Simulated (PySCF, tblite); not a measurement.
# CH₆Si, a small molecule taken as a stand-in for a surface group (silyl): NMR shifts, core binding energies and electronic excitations

Aim: the NMR shifts, core binding energies and electronic excitations of `C[SiH3]`.

Programs: tblite 0.8.0 and PySCF 2.14.0. All values are calculated, for the isolated system unless a continuum is named. Atoms count from 0, parts from 1.

**What is known from experiment.**

Methylsilane is a symmetric rotor whose threefold axis runs along the C–Si bond. A compilation of rotational spectroscopy gives the rotational constant B, perpendicular to that axis, as 10968.96 MHz [5]. The compiled C–Si bond length is 1.867 Å [4], and the compiled electric dipole moment of the gas-phase molecule is 0.735 D [1].

The gas-phase heat of formation from the elements is listed as −8.0 kcal/mol, a compiled experimental value [3]. For breaking one Si–H bond to give CH₃SiH₂ and H, a reference work lists an enthalpy of 374.9 kJ/mol at 298 K [6]; this is an older value, and later work puts it higher. Zero-point energy, only partly offset by thermal terms, places this enthalpy roughly 20 kJ/mol below the static bond energy.

Fragmentation on ionization was studied in the gas phase by electron impact with the retarding potential difference method. The compiled appearance energies are 11.45 ± 0.05 eV for CH₄Si⁺, formed with loss of H₂, 11.80 ± 0.05 eV for CH₅Si⁺, formed with loss of H, and 14.05 ± 0.05 eV for CH₃Si⁺, formed with loss of H₂ and H [2]. Among these three channels, loss of H₂ thus opens first, 0.35 eV below loss of a hydrogen atom. These energies are onsets of ion formation, not adiabatic reaction energies.

Sources

[1] a printed reference work, on gas-phase electric dipole moments of small molecules
[2] a printed reference work, on ionization and appearance potentials of silicon compounds
[3] a printed reference work, on calculated and experimental heats of formation of molecules
[4] a printed reference work, on pi bonding and geometry of small molecules
[5] a printed reference work, on rotational energy levels of symmetric rotor molecules
[6] a printed reference work, on bond dissociation energies of polyatomic molecules

This is context; the session makes no direct comparison.

## 1. The system as given

8 atoms, charge 0, multiplicity 1; geometry: distance geometry start.

## 2. Geometry optimisation with GFN2-xTB

Job settings and geometry (Å):

```
{"job": {"kind": "relax", "xc": "GFN2-xTB", "basis": "xTB"}, "charge": 0, "multiplicity": 1}
Si    -0.538393     1.125395     0.117895
C      0.211987    -0.537859     0.188361
H      0.216782     2.016276     0.899554
H     -1.875198     1.076484     0.631489
H     -0.608154     1.568815    -1.214044
H     -0.329402    -1.148300     0.834115
H      1.210889    -0.475847     0.501527
H      0.195315    -0.988648    -0.783192
```

Level: GFN2-xTB geometry optimisation, gas phase.

Launch:

```bash
$ OMP_NUM_THREADS=1 python cluster_run.py task.json out
```

The driver reads the jobs from task.json and runs them one after another.

What it wrote:

```text
step      E/eV     max force
  0    -188.01874    1.729
  1    -188.14489    0.884
  2    -188.22680    0.458
  3    -188.23954    0.304
  4    -188.24601    0.229
  5    -188.25052    0.159
  6    -188.25334    0.170
  7    -188.25514    0.112
  8    -188.25640    0.110
  9    -188.25755    0.128
 10    -188.25881    0.123
 11    -188.25969    0.085
 12    -188.25997    0.029
 13    -188.26004    0.020
 14    -188.26008    0.019
 15    -188.26018    0.043
 16    -188.26040    0.077
 17    -188.26092    0.124
 18    -188.26202    0.176
 19    -188.26365    0.199
 20    -188.26504    0.139
 21    -188.26733    0.162
 22    -188.26925    0.230
 23    -188.27480    0.389
 24    -188.27848    0.312
 25    -188.28024    0.352
 26    -188.27246    0.386
 27    -188.28402    0.085
 28    -188.28498    0.113
 29    -188.28688    0.186
 30    -188.28863    0.102
 31    -188.29055    0.058
 32    -188.29107    0.052
 33    -188.29146    0.045
 34    -188.29167    0.073
 35    -188.29183    0.029
 36    -188.29197    0.025
 37    -188.29216    0.028
 38    -188.29221    0.027
 39    -188.29236    0.026
 40    -188.29251    0.027
 41    -188.29264    0.024
 42    -188.29268    0.011
 43    -188.29268    0.005
```

Step by step: (not every step is listed) (the energy doesn't fall at every step)

| step | energy from step 0 (eV) | largest force (eV/Å) |
| --- | --- | --- |
| 0 | 0.0000 | 1.7298 |
| 1 | -0.1261 | 0.8833 |
| 2 | -0.2081 | 0.4584 |
| 3 | -0.2208 | 0.3034 |
| 4 | -0.2273 | 0.2291 |
| 5 | -0.2318 | 0.1591 |
| 6 | -0.2346 | 0.1692 |
| 7 | -0.2364 | 0.1116 |
| 8 | -0.2377 | 0.1101 |
| 11 | -0.2409 | 0.0848 |
| 14 | -0.2413 | 0.0198 |
| 17 | -0.2422 | 0.1240 |
| 20 | -0.2463 | 0.1388 |
| 23 | -0.2561 | 0.3895 |
| 26 | -0.2537 | 0.3853 |
| 29 | -0.2681 | 0.1859 |
| 32 | -0.2723 | 0.0519 |
| 35 | -0.2731 | 0.0293 |
| 38 | -0.2735 | 0.0273 |
| 39 | -0.2736 | 0.0253 |
| 40 | -0.2738 | 0.0266 |
| 41 | -0.2739 | 0.0249 |
| 42 | -0.2739 | 0.0112 |
| 43 | -0.2739 | 0.0051 |

Close pairs (by a distance rule), those that changed most:

| bond | before (Å) | after (Å) | change (Å) |
| --- | --- | --- | --- |
| Si0–C1 | 1.826 | 1.896 | +0.069 |
| Si0–H2 | 1.405 | 1.465 | +0.059 |
| Si0–H4 | 1.406 | 1.465 | +0.059 |
| C1–H5 | 1.041 | 1.087 | +0.046 |
| C1–H6 | 1.049 | 1.087 | +0.038 |
| Si0–H3 | 1.433 | 1.465 | +0.032 |
| C1–H7 | 1.071 | 1.087 | +0.015 |

## 3. Geometry optimisation at PBE0-D3(BJ)/def2-SVP

Job settings and geometry (Å):

```
{"job": {"xc": "PBE0", "basis": "def2-SVP", "d3": "d3bj", "grid": 2, "kind": "geom", "shake": 0.01}, "charge": 0, "multiplicity": 1}
Si    -0.356595     0.804311    -0.026671
C      0.401827    -0.899010     0.031979
H      0.171630     1.665387     1.018826
H     -1.791496     0.719256     0.158301
H     -0.112153     1.434894    -1.345084
H      0.217821    -1.372617     0.987281
H      1.493672    -0.846905    -0.104648
H      0.021369    -1.533868    -0.747885
```

What it wrote:

```text
step   0  E = -330.90498397  max force = 0.018340
step   1  E = -330.90727310  max force = 0.003420
step   2  E = -330.90731168  max force = 0.000882
step   3  E = -330.90731380  max force = 0.000152
optimisation converged
```

It took 9.3 s on 1 thread of Arm Neoverse N1, shared host; peak memory 0.35 GiB.

Step by step:

| step | energy from step 0 (eV) | largest force component (eV/Å) |
| --- | --- | --- |
| 0 | 0.0000 | 0.9431 |
| 1 | -0.0623 | 0.1759 |
| 2 | -0.0633 | 0.0454 |
| 3 | -0.0634 | 0.0078 |

Distances of close pairs at the start and the end, largest changes first:

| bond | before (Å) | after (Å) | change (Å) |
| --- | --- | --- | --- |
| Si0–H3 | 1.449 | 1.496 | +0.047 |
| Si0–H2 | 1.454 | 1.496 | +0.042 |
| C1–H7 | 1.075 | 1.101 | +0.026 |
| C1–H5 | 1.082 | 1.101 | +0.019 |
| Si0–H4 | 1.482 | 1.496 | +0.014 |
| Si0–C1 | 1.865 | 1.879 | +0.014 |
| C1–H6 | 1.102 | 1.101 | -0.001 |

The final coordinates are the input of the step that follows.

| at the end point | value |
| --- | --- |
| point group (found at 0.08 Å tolerance) | C3v |
| rotational constants (GHz, main isotopes) | 55.422, 10.853, 10.852 |
| dipole moment (D) | 0.80 |

## 4. Shielding tensors: PBE0/pcSseg-2

Job settings and geometry (Å):

```
{"job": {"kind": "nmr", "xc": "PBE0", "basis": "pcSseg-2"}, "charge": 0, "multiplicity": 1}
Si    -0.377643     0.793670    -0.050027
C      0.432546    -0.899298     0.045276
H      0.159989     1.698884     1.012997
H     -1.858136     0.683601     0.135535
H     -0.119607     1.430717    -1.378859
H      0.238451    -1.371506     1.020357
H      1.522554    -0.819205    -0.085222
H      0.042670    -1.565013    -0.739804
```

Method: GIAO PBE0/pcSseg-2 NMR shielding, non-relativistic, gas phase.

What it wrote:

```text
coarse grid: 6432 points
cycle   1  E = -331.0312456500  dE = -2.318e-01  |g| = 3.018e-01  |ddm| = 1.770e+00
cycle   2  E = -331.0240381580  dE =  7.207e-03  |g| = 3.342e-01  |ddm| = 3.546e-01
cycle   3  E = -331.0531013678  dE = -2.906e-02  |g| = 2.247e-02  |ddm| = 2.011e-01
cycle   4  E = -331.0532313177  dE = -1.299e-04  |g| = 4.091e-03  |ddm| = 1.954e-02
cycle   5  E = -331.0532339387  dE = -2.621e-06  |g| = 5.697e-04  |ddm| = 2.889e-03
final grid: 55368 points
cycle   6  E = -331.0575738796  dE = -3.177e-05  |g| = 4.428e-03  |ddm| = 1.409e-02
cycle   7  E = -331.0575717759  dE =  2.104e-06  |g| = 5.174e-03  |ddm| = 5.129e-03
cycle   8  E = -331.0575785823  dE = -6.806e-06  |g| = 2.125e-04  |ddm| = 2.912e-03
cycle   9  E = -331.0575785901  dE = -7.880e-09  |g| = 5.556e-05  |ddm| = 1.725e-04
cycle  10  E = -331.0575785906  dE = -4.603e-10  |g| = 1.063e-05  |ddm| = 4.615e-05
converged SCF energy = -331.0575785906

GIAO shielding tensors (ppm)
atom      isotropic    diamagn.    paramagn.     s11        s22        s33       span
  0 Si     411.570     878.116    -466.546    389.088    389.164    456.459     67.371
  1 C      194.459     245.340     -50.881    188.739    197.306    197.332      8.593
  2 H       27.325      28.692      -1.367     24.548     25.388     32.039      7.491
  3 H       27.325      28.691      -1.366     24.547     25.387     32.040      7.494
  4 H       27.326      28.689      -1.363     24.548     25.388     32.041      7.492
  5 H       31.061      29.794       1.266     26.888     28.155     38.139     11.251
  6 H       31.059      29.783       1.276     26.886     28.153     38.138     11.253
  7 H       31.060      29.784       1.276     26.889     28.152     38.138     11.249
```

It took 13 s on 1 thread of Arm Neoverse N1, shared host; peak memory 0.63 GiB.

Shifts follow as δ = σ(reference) − σ, with reference shieldings (ppm) from runs at the same level and on the same kind of geometry: ¹H TMS 31.25, ¹³C TMS 184.1, ²⁹Si TMS 341.3. The references are single molecules in the gas phase. Atoms listed in one row are averaged.

| atoms | environment | σ (ppm) | δ (ppm) |
| --- | --- | --- | --- |
| C1 | carbon bonded to Si, 3 H | 194.5 | -10.3 |
| H2, H3, H4 | hydrogen on a silicon bonded to C | 27.32 | 3.92 |
| H5, H6, H7 | hydrogen on a carbon bonded to Si | 31.06 | 0.19 |
| Si0 | silicon bonded to C, 3 H | 411.6 | -70.3 |

Charges from the same density, by scheme (e):

| atoms | Mulliken | IAO | Hirshfeld | ESP fit |
| --- | --- | --- | --- | --- |
| Si0 | 0.57 | 0.62 | 0.31 | 0.53 |
| C1 | -0.31 | -0.73 | -0.22 | -0.47 |

Mayer bond orders: Si0–C1 0.94.

## 5. X-ray photoelectron lines: SCAN, X2C

Settings changed since step 4:

```diff
@@ -1,2 +1,2 @@
-{"job": {"kind": "nmr", "xc": "PBE0", "basis": "pcSseg-2"}, "charge": 0, "multiplicity": 1}
+{"job": {"kind": "xps", "holes": 5}, "charge": 0, "multiplicity": 1}
 Si    -0.377643     0.793670    -0.050027
```

With the program's defaults for keys left out, this is: delta-SCF UKS SCAN, pcX-2 on the ionised atom, pcseg-1 elsewhere, spin-free X2C.

What it wrote:

```text
ground state, core basis on atom 0 (Si), 104 functions
  cycle   1  E = -331.79776868  |g| = 3.77e-01
  cycle   2  E = -331.76661089  |g| = 4.84e-01
  cycle   3  E = -331.83486243  |g| = 3.08e-02
  cycle   4  E = -331.83519126  |g| = 7.36e-03
  cycle   5  E = -331.83520712  |g| = 1.45e-03
  cycle   6  E = -331.83520847  |g| = 5.62e-04
  cycle   7  E = -331.83520863  |g| = 8.27e-05
  E(ground) = -331.82500514 Eh
hole in Si 2p of atom 0
  cycle   1  E = -327.57855529  |g| = 1.23e+00
  cycle   2  E = -327.58256954  |g| = 9.69e-01
  cycle   3  E = -327.88023639  |g| = 1.53e-01
  cycle   4  E = -327.89226577  |g| = 6.20e-02
  cycle   5  E = -327.89411305  |g| = 2.48e-02
  cycle   6  E = -327.89445837  |g| = 4.40e-03
  cycle   7  E = -327.89446771  |g| = 9.36e-04
  cycle   8  E = -327.89446833  |g| = 1.52e-04
  E(ion) = -327.89618899 Eh   <S^2> = 0.7521   hole on atom = 1.002   binding energy = 106.909 eV
  2p3/2 = 106.710 eV   2p1/2 = 107.333 eV
ground state, core basis on atom 1 (C), 93 functions
  cycle   1  E = -331.74119015  |g| = 5.99e-02
  cycle   2  E = -331.74118799  |g| = 2.39e-02
  cycle   3  E = -331.74126455  |g| = 1.84e-02
  cycle   4  E = -331.74135443  |g| = 3.42e-03
  cycle   5  E = -331.74135827  |g| = 1.36e-04
  E(ground) = -331.77247407 Eh
hole in C 1s of atom 1
  cycle   1  E = -320.50654418  |g| = 1.50e+00
  cycle   2  E = -320.00958073  |g| = 1.69e+00
  cycle   3  E = -321.03776854  |g| = 2.84e-01
  cycle   4  E = -321.06860689  |g| = 4.47e-02
  cycle   5  E = -321.06923770  |g| = 8.94e-03
  cycle   6  E = -321.06927724  |g| = 4.28e-03
  cycle   7  E = -321.06929014  |g| = 1.06e-03
  cycle   8  E = -321.06929070  |g| = 4.78e-04
  E(ion) = -321.09941517 Eh   <S^2> = 0.7672   hole on atom = 1.000   binding energy = 290.429 eV
```

Wall time 7.9 s (1 thread of Arm Neoverse N1, shared host); peak memory 0.37 GiB.

The holes in one table. −ε is the ground-state orbital energy:

| hole | stands for | environment | ΔSCF (eV; 2p as the shell's mean) | −ε (eV) | ⟨S²⟩ |
| --- | --- | --- | --- | --- | --- |
| Si2p on Si0 | Si0 | silicon bonded to C, 3 H | 106.92 | 95.9 | 0.752 |
| C1s on C1 | C1 | carbon bonded to Si, 3 H | 290.43 | 273.4 | 0.767 |

With the spin-orbit splitting: Si0 2p3/2 106.71, 2p1/2 107.33 eV. The table gives each 2p level as the mean over the whole 2p shell (two parts 2p3/2, one part 2p1/2), which differs a little from the single hole in the log.

## 6. TDDFT and polarisability: CAM-B3LYP/def2-SVPD

Settings changed since step 5:

```diff
@@ -1,2 +1,2 @@
-{"job": {"kind": "xps", "holes": 5}, "charge": 0, "multiplicity": 1}
+{"job": {"kind": "uv", "xc": "CAM-B3LYP", "basis": "def2-SVPD", "nstates": 6, "ntriplets": 2, "ip": true}, "charge": 0, "multiplicity": 1}
 Si    -0.377643     0.793670    -0.050027
```

With the program's defaults for keys left out, this is: TDDFT CAM-B3LYP/def2-SVPD, vertical, gas phase, core orbitals frozen in the response.

What it wrote:

```text
coarse grid: 6432 points
cycle   1  E = -331.0025548141  dE = -2.358e-01  |g| = 2.181e-01  |ddm| = 2.715e+00
cycle   2  E = -331.0075081691  dE = -4.953e-03  |g| = 1.745e-01  |ddm| = 4.082e-01
cycle   3  E = -331.0154427439  dE = -7.935e-03  |g| = 1.868e-02  |ddm| = 1.988e-01
cycle   4  E = -331.0155552961  dE = -1.126e-04  |g| = 3.756e-03  |ddm| = 5.093e-02
cycle   5  E = -331.0155596781  dE = -4.382e-06  |g| = 4.762e-04  |ddm| = 7.732e-03
final grid: 55368 points
cycle   6  E = -331.0606359085  dE = -7.104e-06  |g| = 1.733e-03  |ddm| = 2.291e-02
cycle   7  E = -331.0606360458  dE = -1.373e-07  |g| = 1.614e-03  |ddm| = 4.436e-03
cycle   8  E = -331.0606367206  dE = -6.748e-07  |g| = 5.913e-05  |ddm| = 1.599e-03
cycle   9  E = -331.0606367219  dE = -1.255e-09  |g| = 2.413e-05  |ddm| = 1.874e-04
cycle  10  E = -331.0606367221  dE = -2.089e-10  |g| = 2.566e-06  |ddm| = 4.261e-05
converged SCF energy = -331.0606367221

Static polarisability (au): isotropic 43.054, principal 40.861 40.866 47.436

Singlet excitations
state   eV       nm        f      main configurations
  1   8.5611    144.8   0.07894   H->L 0.97
  2   8.6458    143.4   0.02173   H-1->L 0.86
  3   8.6476    143.4   0.02176   H-2->L 0.86
  4   9.2087    134.6   0.10537   H-1->L+1 0.85
  5   9.2101    134.6   0.10545   H-2->L+1 0.85
  6   9.2718    133.7   0.00000   H-2->L+2 0.48, H-1->L+3 0.48

Triplet excitations (Tamm-Dancoff, eV): 8.0610 8.1822
Vertical ionisation energy (delta-SCF) = 11.6933 eV
```

Run time: 45 s. Hardware: 1 thread of Arm Neoverse N1, shared host; peak memory 0.43 GiB.

The orbitals next to the gap, with their largest atomic shares:

| orbital | eV | atoms |
| --- | --- | --- |
| HOMO−3 | -13.05 | C1 46 %, H7 23 %, H5 11 % |
| HOMO−2 | -10.75 | Si0 38 %, H3 29 %, H4 16 % |
| HOMO−1 | -10.75 | Si0 38 %, H2 29 %, H4 16 % |
| HOMO | -10.64 | C1 43 %, Si0 29 %, H6 5 % |
| LUMO | 1.12 | Si0 38 %, C1 23 %, H6 7 % |
| LUMO+1 | 1.68 | Si0 41 %, C1 12 %, H2 12 % |
| LUMO+2 | 2.45 | Si0 55 %, H3 15 %, H4 11 % |

With each of the 6 states as a Gaussian band of 0.4 eV half-width at 1/e, the curve within the window shown has maxima at 136 nm (ε 9,100) L/(mol cm). Beyond the last state computed it falls off for lack of states. The curve at chosen wavelengths:

nm, ε (L/mol/cm) and a bar:
```
      130       3770 ############
      131       5096 ################
      132       6431 #####################
      133       7614 #########################
      134       8495 ############################
      135       8985 ##############################
      136       9075 ##############################
      137       8832 #############################
      138       8377 ############################
      139       7838 ##########################
      140       7322 ########################
      141       6887 ######################
      142       6538 #####################
      144       5950 ###################
      145       5609 ##################
      146       5189 ################
      147       4682 ###############
      148       4106 #############
      149       3490 ###########
      150       2874 ########
      151       2292 ######
      152       1771 #####
      153       1327 ###
      154        964 ##
      155        681 #
      156        467
```

Ground-state properties from the same run:

| property | computed |
| --- | --- |
| dipole moment (D) | 0.75 |
| polarisability (Å³) | 6.38 |
| HOMO–LUMO gap (eV) | 11.76 |
| −ε(HOMO) (eV) | 10.64 |

## 7. Summary of results

```
                                                              quantity                        value
                                                           point group                          C3v
                                  rotational constants (main isotopes)      55.42, 10.85, 10.85 GHz
                                ¹³C shifts against TMS (PBE0/pcSseg-2)                    -10.3 ppm
¹H shifts against TMS (PBE0/pcSseg-2, means over atoms taken as alike)               3.92, 0.19 ppm
                               ²⁹Si shifts against TMS (PBE0/pcSseg-2)                    -70.3 ppm
                                     Si2p binding energies, SCAN/pcX-2                Si0 106.92 eV
                                      C1s binding energies, SCAN/pcX-2                 C1 290.43 eV
                                  lowest singlet (CAM-B3LYP/def2-SVPD)  8.56 eV (145 nm), f = 0.079
                              brightest single state of those computed  state 5, 9.21 eV, f = 0.105
                                                        lowest triplet                      8.06 eV
                                     vertical ionisation energy (ΔSCF)                     11.69 eV
```

In words: Relaxing lowered the energy by 0.063 eV in 3 steps; the close pair that moved most is Si0–H3, from 1.449 to 1.496 Å (PBE0/def2-SVP). At PBE0/pcSseg-2: The widest tensor belongs to Si0: span 67 ppm, with a paramagnetic part of -467 ppm. The first singlet state (HOMO→LUMO 0.97) lies at 8.56 eV and is bright; of the 6 states computed, the strongest absorption comes from states 4 to 5 together at 9.21 eV. The lowest triplet lies 0.50 eV below the lowest singlet (triplets in Tamm-Dancoff, singlets in full TDDFT). ΔSCF puts the ionisation energy at 11.69 eV, 1.06 eV above −ε(HOMO).
